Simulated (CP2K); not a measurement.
**SiF2 (SMILES F[Si]F) at r2SCAN/def2-TZVP**

What is the vertical ionisation energy of SiF2 at r2SCAN/def2-TZVP? 

The results are computed with CP2K 2026.2.

**What is known from experiment.**

The species is the free difluorosilylene molecule, with a singlet ground state, X ¹A₁. All values are taken from reference works.

Geometry offers the most direct comparison. Microwave spectroscopy gives an equilibrium Si–F distance of 1.590 Å and an equilibrium F–Si–F angle of 100.8° [5], which correspond to the minimum of a calculated potential surface. The effective r₀ angle is 101.0° [4]. The rotational constants A₀ = 1.021, B₀ = 0.294 and C₀ = 0.228 cm⁻¹ [4] belong to the ground vibrational level, so constants computed from a static geometry differ from them by vibrational averaging.

For the gas, the symmetric stretch is given as 853 cm⁻¹ and the bend as 344 cm⁻¹ [3]. A second compilation puts the bend at 345 cm⁻¹, listed with matrix data but possibly from gas-phase work, and the symmetric and antisymmetric stretches of the matrix-isolated molecule at 851.5 and 864.6 cm⁻¹ [2]. These are observed fundamentals. Harmonic frequencies should lie above them, by roughly 10 cm⁻¹ for the stretches and less for the bend. The matrix values also contain a shift due to the host, which a calculation on the free molecule leaves out.

The electric dipole moment of the singlet is 1.23 ± 0.02 D [1].

Two excited states have r₀ structures from electronic spectroscopy. The triplet ³B₁ has a bond length of 1.586 Å and an angle of 113.1°, and the singlet ¹B₁ has 1.601 Å and 115.9° [3]. The origin T₀₀ of the triplet lies 26319.478 cm⁻¹ above the ground state [3]. It connects the lowest vibrational levels of the two states, so its counterpart is the adiabatic energy difference corrected for the change in zero-point energy, not the vertical excitation energy. The singlet A ¹B₁ is excited from the ground state at 225 nm in laser-induced fluorescence on fluorine-containing plasmas [6]. That wavelength marks a vibronic transition and is likewise no measure of the vertical energy.

The enthalpy of formation is much less settled. The values for the gas are −638 ± 6 kJ/mol at 298 K [9], −619 ± 17 kJ/mol from tensimetric work [7], −587.85 kJ/mol [8] and −582 kJ/mol from transpiration measurements [7]. The first two agree within their uncertainties. The last two are older values and carry less weight. With 56 kJ/mol between the extremes, the set can expose a gross error in a computed enthalpy but cannot rank good methods.

The first ionisation energy of 11.29 ± 0.1 eV, from retarding-potential-difference electron impact [10], is an old threshold. Later values are lower, near 10.8 eV, and it is a poor target for calculation.

Sources

[1] a printed reference work, on gas-phase electric dipole moments of inorganic molecules
[2] a printed reference work, on vibrational frequencies of triatomic metal halides
[3] a printed reference work, on spectroscopy of triatomic heavy carbene analogs
[4] a printed reference work, on rotational constants and geometry of small molecules
[5] a printed reference work, on gas-phase molecular structures of inorganic molecules
[6] a printed reference work, on laser-induced fluorescence detection of plasma species
[7] a printed reference work, on structures and heats of formation of silylenes
[8] a printed reference work, on thermochemical and exergy tables of inorganic chemicals
[9] a printed reference work, on enthalpies of formation of free radicals
[10] a printed reference work, on ionization and appearance potentials of silicon compounds

This is context; the session makes no direct comparison.

## 1. The system as given

SiF2 has 3 atoms, charge 0, and is taken as a singlet. SMILES: `F[Si]F`. The shape is that of a PBE0-D4/def2-TZVP optimisation.

Bond lengths: F1–Si2 1.602 Å, Si2–F3 1.602 Å. Angles: F1–Si2–F3 100.6°.

## 2. A single-point energy at r2SCAN/def2-TZVP

Contents of mol.inp:

```
&GLOBAL
  PROJECT mol
  RUN_TYPE ENERGY
  PRINT_LEVEL MEDIUM
&END GLOBAL
&FORCE_EVAL
  METHOD QS
  &DFT
    BASIS_SET_FILE_NAME ./def2_tzvp.basis
    POTENTIAL_FILE_NAME POTENTIAL
    &QS
      METHOD GAPW
      EPS_DEFAULT 1.0E-10
    &END QS
    &MGRID
      CUTOFF 280
      REL_CUTOFF 50
      NGRIDS 4
    &END MGRID
    &POISSON
      PERIODIC NONE
      POISSON_SOLVER MULTIPOLE
    &END POISSON
    &SCF
      SCF_GUESS ATOMIC
      EPS_SCF 1.0E-05
      MAX_SCF 40
      &OT
        MINIMIZER DIIS
        PRECONDITIONER FULL_ALL
      &END OT
      &OUTER_SCF
        EPS_SCF 1.0E-05
        MAX_SCF 5
      &END OUTER_SCF
    &END SCF
    &XC
      &XC_FUNCTIONAL
        &MGGA_X_R2SCAN
        &END MGGA_X_R2SCAN
        &MGGA_C_R2SCAN
        &END MGGA_C_R2SCAN
      &END XC_FUNCTIONAL
    &END XC
    &PRINT
      &MOMENTS
        PERIODIC F
        REFERENCE COM
        MAX_MOMENT 1
      &END MOMENTS
      &MO_CUBES
        NLUMO 2
        NHOMO -1
        WRITE_CUBE F
      &END MO_CUBES
      &LOWDIN ON
      &END LOWDIN
      &HIRSHFELD OFF
      &END HIRSHFELD
      &MO_MOLDEN ON
        NDIGITS 8
        NLUMO 2
      &END MO_MOLDEN
    &END PRINT
  &END DFT
  &SUBSYS
    &CELL
      ABC 8 9.4 7.6
      PERIODIC NONE
    &END CELL
    &COORD
      SCALED T
      F    0.53118125   0.63017021   0.53680921
      Si   0.43603125   0.49259574   0.46319079
      F    0.56396875   0.36982979   0.51987500
    &END COORD
    &KIND F
      BASIS_SET def2-TZVP
      POTENTIAL ALL
      LEBEDEV_GRID 194
      RADIAL_GRID 100
    &END KIND
    &KIND Si
      BASIS_SET def2-TZVP
      POTENTIAL ALL
      LEBEDEV_GRID 194
      RADIAL_GRID 100
    &END KIND
  &END SUBSYS
&END FORCE_EVAL
```

The run is started by

```console
OMP_NUM_THREADS=1 cp2k.psmp -i mol.inp > mol.out 2>&1
```

Log:

```text
CP2K| version string:                                       CP2K version 2026.2
[...]
 GLOBAL| Method name                                                        CP2K
[...]
 GLOBAL| Run type                                                         ENERGY
[...]
 DFT| Spin restricted Kohn-Sham (RKS) calculation                            RKS
 DFT| Multiplicity                                                             1
[...]
 DFT| Charge                                                                   0
[...]
 FUNCTIONAL| MGGA_X_R2SCAN:
[...]
 FUNCTIONAL| MGGA_C_R2SCAN:
[...]
 QS| Method:                                                                GAPW
[...]
 QS| Density cutoff [a.u.]:                                                140.0
[...]
 QS| Relative density cutoff [a.u.]:                                        25.0
[...]
                             - Atoms:                                          3
[...]
                             - Spherical basis functions:                     99
[...]
 Number of electrons:                                                         32
[...]
     1 OT DIIS     0.15E+00    1.0     0.29369076      -472.9377259683 -4.73E+02
[...]
    35 OT DIIS     0.15E+00    1.0     0.00000978      -489.2629764030 -2.48E-07
  *** SCF run converged in    35 steps ***
[...]
  Overlap energy of the core charge distribution:               0.00000006045146
  Self energy of the core charge distribution:               -334.78718661432390
  Core Hamiltonian energy:                                   -171.15014250381446
  Hartree energy:                                              47.00537782235411
  Exchange-correlation energy:                                -13.08787464436631
[...]
 WARNING : did not converge in ot_eigensolver
 number of iterations          299  exceeded maximum
 current gradient / target gradient   7.1480633090516995E-005  /    1.0000000000000001E-005
[...]
                     Mulliken Population Analysis
 #  Atom  Element  Kind  Atomic population                           Net charge
       1     F        1          9.280239                             -0.280239
       2     Si       2         13.439428                              0.560572
       3     F        1          9.280333                             -0.280333
 # Total charge                             32.000000                 -0.000000
[...]
  Dipole moment [Debye]
    X= -0.8240386E+00 Y= -0.7209432E-01 Z= -0.4466169E+00  Total=      0.9400552
[...]
 WARNING : did not converge in ot_eigensolver
 number of iterations          299  exceeded maximum
 current gradient / target gradient   7.1573827004345580E-005  /    1.0000000000000001E-005
[...]
 HOMO - LUMO gap [eV] :    4.456959
 ENERGY| Total FORCE_EVAL ( QS ) energy [hartree]           -489.262976402986396
[...]
```

It took 39 s on 1 thread of Arm Neoverse V2, shared host; peak memory 0.44 GiB.

## 3. The doublet cation, same level

Contents of molecule.xyz:

```xyz
3

F      0.166300     1.246800     0.229400
Si    -0.594900    -0.046400    -0.330100
F      0.428600    -1.200400     0.100700
```

Contents of gas.inp:

```
&FORCE_EVAL
  METHOD Quickstep
  &DFT
    BASIS_SET_FILE_NAME ./def2_tzvp.basis
    POTENTIAL_FILE_NAME POTENTIAL
    CHARGE 1
    MULTIPLICITY 2
    LSD T
    &QS
      METHOD GAPW
      EPS_DEFAULT 1.0E-10
    &END QS
    &MGRID
      CUTOFF 280
      REL_CUTOFF 50
      NGRIDS 4
    &END MGRID
    # isolated system
    &POISSON
      PERIODIC NONE
      POISSON_SOLVER MULTIPOLE
    &END POISSON
    # self-consistent field
    &SCF
      SCF_GUESS ATOMIC
      EPS_SCF 1.0E-05
      MAX_SCF 40
      &OT
        MINIMIZER DIIS
        PRECONDITIONER FULL_ALL
      &END OT
      &OUTER_SCF
        EPS_SCF 1.0E-05
        MAX_SCF 2
      &END OUTER_SCF
    &END SCF
    # functional
    &XC
      &XC_FUNCTIONAL
        &MGGA_X_R2SCAN
        &END MGGA_X_R2SCAN
        &MGGA_C_R2SCAN
        &END MGGA_C_R2SCAN
      &END XC_FUNCTIONAL
    &END XC
    &PRINT
      &MOMENTS
        PERIODIC F
        REFERENCE COM
        MAX_MOMENT 1
      &END MOMENTS
      &MO_CUBES
        NLUMO 2
        NHOMO -1
        WRITE_CUBE F
      &END MO_CUBES
      &LOWDIN ON
      &END LOWDIN
      &HIRSHFELD OFF
      &END HIRSHFELD
      &MO_MOLDEN ON
        NDIGITS 8
        NLUMO 2
      &END MO_MOLDEN
    &END PRINT
  &END DFT
  # structure
  &SUBSYS
    &CELL
      ABC 8 9.4 7.6
      PERIODIC NONE
    &END CELL
    &TOPOLOGY
      COORD_FILE_NAME molecule.xyz
      COORD_FILE_FORMAT XYZ
      &CENTER_COORDINATES
      &END CENTER_COORDINATES
    &END TOPOLOGY
    &KIND F
      BASIS_SET def2-TZVP
      POTENTIAL ALL
      LEBEDEV_GRID 194
      RADIAL_GRID 100
    &END KIND
    &KIND Si
      BASIS_SET def2-TZVP
      POTENTIAL ALL
      LEBEDEV_GRID 194
      RADIAL_GRID 100
    &END KIND
  &END SUBSYS
&END FORCE_EVAL

&GLOBAL
  PROJECT gas
  RUN_TYPE ENERGY
  PRINT_LEVEL MEDIUM
&END GLOBAL
```

The run is started by

```console
OMP_NUM_THREADS=1 cp2k.psmp -i gas.inp > gas.out 2>&1
```

Log:

```text
CP2K| version string:                                       CP2K version 2026.2
[...]
 GLOBAL| Method name                                                        CP2K
[...]
 GLOBAL| Run type                                                         ENERGY
[...]
 DFT| Spin unrestricted (spin-polarized) Kohn-Sham calculation               UKS
 DFT| Multiplicity                                                             2
[...]
 DFT| Charge                                                                   1
[...]
 FUNCTIONAL| MGGA_X_R2SCAN:
[...]
 FUNCTIONAL| MGGA_C_R2SCAN:
[...]
 QS| Method:                                                                GAPW
[...]
 QS| Density cutoff [a.u.]:                                                140.0
[...]
 QS| Relative density cutoff [a.u.]:                                        25.0
[...]
                             - Atoms:                                          3
[...]
                             - Spherical basis functions:                     99
[...]
 Number of electrons:                                                         16
[...]
     1 OT DIIS     0.15E+00    1.9     0.22838999      -462.4972642608 -4.62E+02
[...]
     8 OT DIIS     0.15E+00    2.0     0.00000378      -488.8680311998 -1.02E-07
  *** SCF run converged in     8 steps ***
[...]
  Overlap energy of the core charge distribution:               0.00000006045143
  Self energy of the core charge distribution:               -334.78718661432390
  Core Hamiltonian energy:                                   -171.62660565380054
  Hartree energy:                                              47.61323734419292
  Exchange-correlation energy:                                -12.80945650932670
[...]
                     Mulliken Population Analysis
 #  Atom  Element  Kind  Atomic population (alpha,beta) Net charge  Spin moment
       1     F        1         4.607023     4.505083    -0.112107     0.101940
       2     Si       2         6.785726     5.989527     1.224748     0.796199
       3     F        1         4.607251     4.505390    -0.112641     0.101861
 # Total charge and spin       16.000000    15.000000     1.000000     1.000000
[...]
  Dipole moment [Debye]
    X= -0.3800114E+01 Y= -0.3006287E+00 Z= -0.2110490E+01  Total=      4.3572250
[...]
 HOMO - LUMO gap [eV] :    4.055228
 ENERGY| Total FORCE_EVAL ( QS ) energy [hartree]           -488.868031199819711
[...]
```

Wall time 1.7 min (1 thread of Arm Neoverse V2, shared host); peak memory 0.54 GiB.

## 4. Results

At r2SCAN/def2-TZVP:

| quantity | value |
| --- | --- |
| singlet SiF2: total energy | -489.26298 Eh |
| singlet SiF2: dipole moment | 0.94 D |
| singlet SiF2: HOMO energy | -7.24 eV |
| singlet SiF2: LUMO energy | -2.78 eV |
| singlet SiF2: HOMO–LUMO gap | 4.46 eV |
| doublet cation: total energy | -488.86803 Eh |
| doublet cation: HOMO energy (highest over α and β) | -16.80 eV |
| doublet cation: LUMO energy (lowest over α and β) | -13.75 eV |
| doublet cation: ⟨S²⟩ | 0.754 |
| vertical ionisation energy (to the doublet cation) | 10.747 eV |

Removing an electron at fixed nuclei costs 10.75 eV (1037 kJ/mol). −ε(HOMO) before ionisation, 7.24 eV, is 3.51 eV below this ionisation energy.
